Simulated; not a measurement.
# Lu (hcp): from the first guess to the electronic structure

What volume does Lu (hcp) take, and is it a metal or an insulator at this level? The pressure is brought towards zero step by step, and the electronic structure follows. The run doesn't test whether this is the element's stable form.

Method: DFT PBEsol, scalar-relativistic, plane waves, PAW.

### 1 The system as given

Symmetry: P6_3/mmc, No. 194, hexagonal system. The conventional cell has a = 3.510 Å, b = 3.510 Å, c = 5.563 Å, α = 90.00°, β = 90.00°, γ = 120.00°. Around Lu (site symmetry -6m2) lie 12 Lu at 3.44 to 3.51 Å.

Coordinates:

```cif
data_structure
_symmetry_space_group_name_H-M 'P 1'
_symmetry_Int_Tables_number 1
_cell_length_a 3.5100
_cell_length_b 3.5100
_cell_length_c 5.5633
_cell_angle_alpha 90.000
_cell_angle_beta 90.000
_cell_angle_gamma 120.000
_cell_volume 59.36
loop_
_atom_site_label
_atom_site_type_symbol
_atom_site_fract_x
_atom_site_fract_y
_atom_site_fract_z
_atom_site_occupancy
Lu1 Lu 0.33333 0.66667 0.75000 1
Lu2 Lu 0.66667 0.33333 0.25000 1
```

### 2 Full relaxation

File input.yaml:

```yaml
crystal:
  lattice:
    - [3.51, 0.0, 0.0]
    - [-1.755, 3.0397491673, 0.0]
    - [0.0, 0.0, 5.56335]
  atoms:
    - { symbol: Lu, position: [0.3333333333, 0.6666666667, 0.75] }
    - { symbol: Lu, position: [0.6666666667, 0.3333333333, 0.25] }
basis:
  ecutwfc: 420
  ecutrho_ratio: 4
kpoints:
  mp_grid: { grid: [14, 14, 8] }
hamiltonian:
  xc: pbesol
scf:
  occupations: { method: gaussian, width: 0.05 }
output:
  forces: true
  stress: true
  eigenvalues: true
relax:
  f_tol: 0.01
  max_steps: 60
  cell: { stress_tol: 0.15 }
```

The runs that follow: The electronic structure.

Before running it: what results should come out? Wanted: space group; conventional cell; volume; pressure; gap; states at the Fermi level.

As calculated:

| quantity | value |
| --- | --- |
| space group | P6_3/mmc (No. 194) |
| conventional cell | a = 3.443 Å, b = 3.443 Å, c = 5.351 Å, α = 90.00°, β = 90.00°, γ = 120.00° |
| volume | 27.469 Å³/atom |
| pressure | -0.04 GPa |
| gap | none (metal) |
| states at the Fermi level | 3.2 per eV per cell |

What this shows: From the first run shown, the volume went from 29.68 to 27.47 Å³/atom (-7.4 %) in one relaxation, where the pressure is zero within 0.04 GPa. It comes out metallic; the largest share of the states at the Fermi level is Lu 5d (94 % of the projected weight). Against the measured lattice constant a of Lu, 3.5052 Å (297 K; a printed reference work, data compilation), the calculated 3.443 Å is off by -1.8 %. The calculation is for 0 K without zero-point motion. Measured lattice constant c of Lu: 5.5494 Å (297 K; a printed reference work, data compilation). This calculation gives 5.351 Å (-3.6 %). Spin–orbit coupling is left out, though the cell holds Lu; it splits the 4f levels.

**Sources of the measured values.**

The values below are compiled ones from reference works and refer to bulk metal. The hcp phase is the stable form of lutetium at ambient pressure.

At 297 K the lattice constants are a = 3.5052 Å and c = 5.5494 Å [1], so the axial ratio lies below the ideal value for close-packed spheres. Thermal expansion, much stronger along c than along a, and zero-point motion make this cell larger than a static one, by roughly 0.3 % in mean length.

The density is given as 9.842 g/cm³ [3], as 9.84 g/cm³ [4], and as 9.842 g/cm³ at 20 °C [5]. These figures differ only in rounding, and they match the density implied by the cell. Because reference works often copy one another, the agreement is not independent confirmation.

The standard entropy at 298 K is 51.0 J/(mol K) [6]. The 4f shell of lutetium is full, so this entropy contains no contribution from disordered 4f moments. The standard enthalpy of sublimation to gaseous atoms is 427.6 kJ/mol [7].

The bulk modulus at room temperature is 47.6 GPa [2].

Lutetium readily dissolves hydrogen, which expands the lattice, so measured values depend on the purity of the metal. The compiled values suit a general comparison with calculation better than a fine test.

Sources

[1] a printed reference work, on crystal structure data of rare earth metals
[2] a printed reference work, on magnetic and structural properties of rare earth metals
[3] a printed reference work, on physical and magnetic constants of rare-earth metals
[4] a printed reference work, on magnetic properties of rare earth metals
[5] a printed reference work, on unit conversions and physical properties of metals
[6] a printed reference work, on thermodynamic properties of rare-earth metals
[7] a printed reference work, on standard thermodynamic properties of inorganic substances

From a printed reference work, data compilation, for a bulk crystal of Lu at 297 K: lattice constant a 3.5052 Å; lattice constant c 5.5494 Å.

Wall time of the runs with 2 atoms in the input: PBEsol single point, 6 s; PBEsol cell relaxation, 8.1 s. They ran on 4 threads (processor not recorded). The times give a sense of scale, and aren't a controlled comparison. The program was a development build.
